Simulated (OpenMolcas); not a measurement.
**CuF (fluorocopper) at CCSD(T)/ANO-S-VDZP**

Aim: the energy change on altering one bond length of CuF (fluorocopper) at CCSD(T)/ANO-S-VDZP, from 2 runs. 

The calculation is run with OpenMolcas 26.06.

**What is known from experiment.**

The values describe the isolated diatomic molecule, in its X ¹Σ⁺ ground state, and all come from reference works.

The equilibrium bond length is given as 1.745 Å [2] and 1.743 Å [3], both from spectroscopy. A third compilation has 1.749 Å [4], an old value that later measurements have replaced with one near 1.745 Å. The first two are equilibrium distances, so they can be set directly beside the minimum of a computed potential curve, to within a few thousandths of an ångström.

The harmonic stretching frequency is 621.55 cm⁻¹ in one compilation [2] and 622.65 cm⁻¹ for ⁶³Cu¹⁹F in another [3]. Both compare with a computed harmonic frequency, without an anharmonic correction; agreement closer than one or two cm⁻¹ carries no weight.

The bond energy is the least settled quantity. One source gives an experimental value of 103 kcal/mol [5], another 88 ± 10 kcal/mol [4]. The lower figure is old, and later measurements are higher, so 103 kcal/mol is the better reference, though only for a coarse check.

The first ionization energy is 10.15 ± 0.02 eV, from work of 1980 [1]. It is best compared with the difference in total energy between the cation and the neutral molecule, not with an orbital energy.

Sources

[1] a printed reference work, on gas-phase ionization energies and ion formation enthalpies
[2] a printed reference work, on spectroscopic constants of ground-state diatomic molecules
[3] a printed reference work, on spectroscopic constants of diatomic molecules
[4] a printed reference work, on bonding in diatomic transition metal molecules
[5] a printed reference work, on polar covalence and bond energies of gaseous halides

This is context; the session makes no direct comparison.

## Step 1: The system as given

The species is CuF (2 atoms), meant as a singlet with charge 0. As SMILES, `[F][Cu]`. Geometry: a GFN2-xTB relaxation, a rough one for these elements and not checked as a minimum.

Bond lengths: F1–Cu2 1.716 Å.

## Step 2: The energy at CCSD(T)/ANO-S-VDZP

Input file struct.xyz:

```xyz
2

F      0.730430    -0.261570     0.366750
Cu    -0.730430     0.261570    -0.366750
```

Input file job.input:

```
* CuF CCSD(T)
&GATEWAY
COORD=struct.xyz
BASIS=ANO-S-VDZP
GROUP=NoSym
&SEWARD
&SCF
PRORBITALS=0
&RASSCF
FILEORB=$Project.ScfOrb
SPIN=1
NACTEL=0 0 0
INACTIVE=19
RAS2=0
OUTORBITALS=Canonical
ORBLISTING=Nothing
&MOTRA
JOBIPH
FROZEN=6
&CCSDT
CCT
TRIPLES=2
ITERATIONS=50
EXTRAPOLATION=5 4
```

Run with:

```console
$ export MOLCAS_MEM=1860
$ pymolcas job.input > job.log
```

Standard output, cut to the lines that bear on the results:

```text
--- Start Module: gateway ---
[...]
--- Stop Module: gateway /rc=_RC_ALL_IS_WELL_ ---
[...]
      Basis functions           48
[...]
       Convergence after  12 Iterations
[...]
::    Total SCF energy                              -1738.4387212998
[...]
      Total spin, S                                     0.0000000000
[...]
      Number of active orbitals                  0
[...]
      Spin quantum number                      0.0
[...]
      Active orbitals                            0
[...]
      Number of CSFs                             1
[...]
      Number of root(s) required                 1
[...]
      Convergence after  4 iterations
[...]
      Natural orbitals and occupation numbers for root  1
      ************************************************************************************************************************
      *                                                    Final results                                                     *
      ************************************************************************************************************************
[...]
::    RASSCF root number  1 Total energy:  -1738.43872130
[...]
      Total electronic charge=   38.000000
      Total            charge=   -0.000000
[...]
      Dipole Moment (debye):
      Origin of the operator (angstrom)=   -0.3917    0.1403   -0.1967
                   X= -5.5048E+00               Y=  1.9713E+00               Z= -2.7640E+00           Total=  6.4675E+00
      Quadrupole Moment (debye*angstrom):
[...]
--- Start Module: motra ---
[...]
      *** WARNING: Default frozen orbitals is overwritten by user input.
      *** Default values:   7
[...]
--- Stop Module: motra /rc=_RC_ALL_IS_WELL_ ---
--- Start Module: ccsdt ---
[...]
      Convergence after                    18  Iterations
      Total energy (diff) :   -1739.18298093       0.00000008
[...]
 METHOD                       : CCSD+T(CCSD)+<T3(1)WT1> = CCSD(T)
[...]
       CCSD     =     -1739.1829809331002
[...]
--- Stop Module: ccsdt /rc=_RC_ALL_IS_WELL_ ---
[...]
```

Run time: 12 s. Hardware: 1 thread of AMD EPYC 7R43 (Zen 3), shared host; peak memory 0.38 GiB.

## Step 3: The distorted shape

Input file struct.xyz:

```xyz
2

F      1.460856    -0.523139     0.733498
Cu    -0.730430     0.261570    -0.366750
```

Input file job.input:

```
&GATEWAY
 Coord = struct.xyz
 Basis = ANO-S-VDZP
 Group = NoSym

&SEWARD

&SCF
 PrOrbitals = 0

&RASSCF
 FileOrb = $Project.ScfOrb
 Spin = 1
 Nactel = 0 0 0
 Inactive = 19
 Ras2 = 0
 OutOrbitals = Canonical
 OrbListing = Nothing

&MOTRA
 JobIph
 Frozen = 6

&CCSDT
 CCT
 Triples = 2
 Iterations = 50
 Extrapolation = 5 4
```

Run with:

```console
$ export MOLCAS_MEM=1860
$ pymolcas job.input > job.log
```

Standard output, cut to the lines that bear on the results:

```text
--- Start Module: gateway ---
[...]
--- Stop Module: gateway /rc=_RC_ALL_IS_WELL_ ---
[...]
      Basis functions           48
[...]
       Convergence after  12 Iterations
[...]
::    Total SCF energy                              -1738.3873129048
[...]
      Total spin, S                                     0.0000000000
[...]
      Number of active orbitals                  0
[...]
      Spin quantum number                      0.0
[...]
      Active orbitals                            0
[...]
      Number of CSFs                             1
[...]
      Number of root(s) required                 1
[...]
      Convergence after  4 iterations
[...]
      Natural orbitals and occupation numbers for root  1
      ************************************************************************************************************************
      *                                                    Final results                                                     *
      ************************************************************************************************************************
[...]
::    RASSCF root number  1 Total energy:  -1738.38731290
[...]
      Total electronic charge=   38.000000
      Total            charge=   -0.000000
[...]
      Dipole Moment (debye):
      Origin of the operator (angstrom)=   -0.2223    0.0796   -0.1116
                   X= -9.2217E+00               Y=  3.3023E+00               Z= -4.6302E+00           Total=  1.0834E+01
      Quadrupole Moment (debye*angstrom):
[...]
--- Start Module: motra ---
[...]
      *** WARNING: Default frozen orbitals is overwritten by user input.
      *** Default values:   7
[...]
--- Stop Module: motra /rc=_RC_ALL_IS_WELL_ ---
--- Start Module: ccsdt ---
[...]
      Convergence after                    25  Iterations
      Total energy (diff) :   -1739.12044182       0.00000007
[...]
 METHOD                       : CCSD+T(CCSD)+<T3(1)WT1> = CCSD(T)
[...]
       CCSD     =     -1739.1204418247387
[...]
--- Stop Module: ccsdt /rc=_RC_ALL_IS_WELL_ ---
[...]
```

Wall time 12 s (1 thread of AMD EPYC 7R43 (Zen 3), shared host); peak memory 0.38 GiB.

## Step 4: Results

Level: CCSD(T)/ANO-S-VDZP, 6 core orbitals frozen.

| quantity | value |
| --- | --- |
| first shape: total energy | -1739.19367 Eh |
| first shape: dipole moment (mean-field density) | 6.47 D |
| first shape: HOMO energy (Hartree–Fock orbitals) | -11.98 eV |
| first shape: LUMO energy (Hartree–Fock orbitals) | 0.16 eV |
| first shape: HOMO–LUMO gap (Hartree–Fock orbitals) | 12.14 eV |
| first shape: correlation energy (6 core orbitals frozen) | -754.9 mEh |
| first shape: (T) correction | -10.69 mEh |
| distorted shape: total energy | -1739.13290 Eh |
| distorted shape: dipole moment (mean-field density) | 10.83 D |
| distorted shape: HOMO energy (Hartree–Fock orbitals) | -10.81 eV |
| distorted shape: LUMO energy (Hartree–Fock orbitals) | -1.03 eV |
| distorted shape: HOMO–LUMO gap (Hartree–Fock orbitals) | 9.78 eV |
| distorted shape: correlation energy (6 core orbitals frozen) | -745.6 mEh |
| distorted shape: (T) correction | -12.46 mEh |
| energy change with the F1–Cu2 bond stretched from 1.716 to 2.574 Å | 1.653 eV |

What this shows: With the F1–Cu2 bond stretched from 1.716 to 2.574 Å the energy rises by 1.65 eV (38 kcal/mol). The first shape isn't relaxed at this level, so the change isn't measured from a minimum. The triples (first shape) make up 1.4 % of the correlation energy. The triples (distorted shape) make up 1.7 % of the correlation energy.
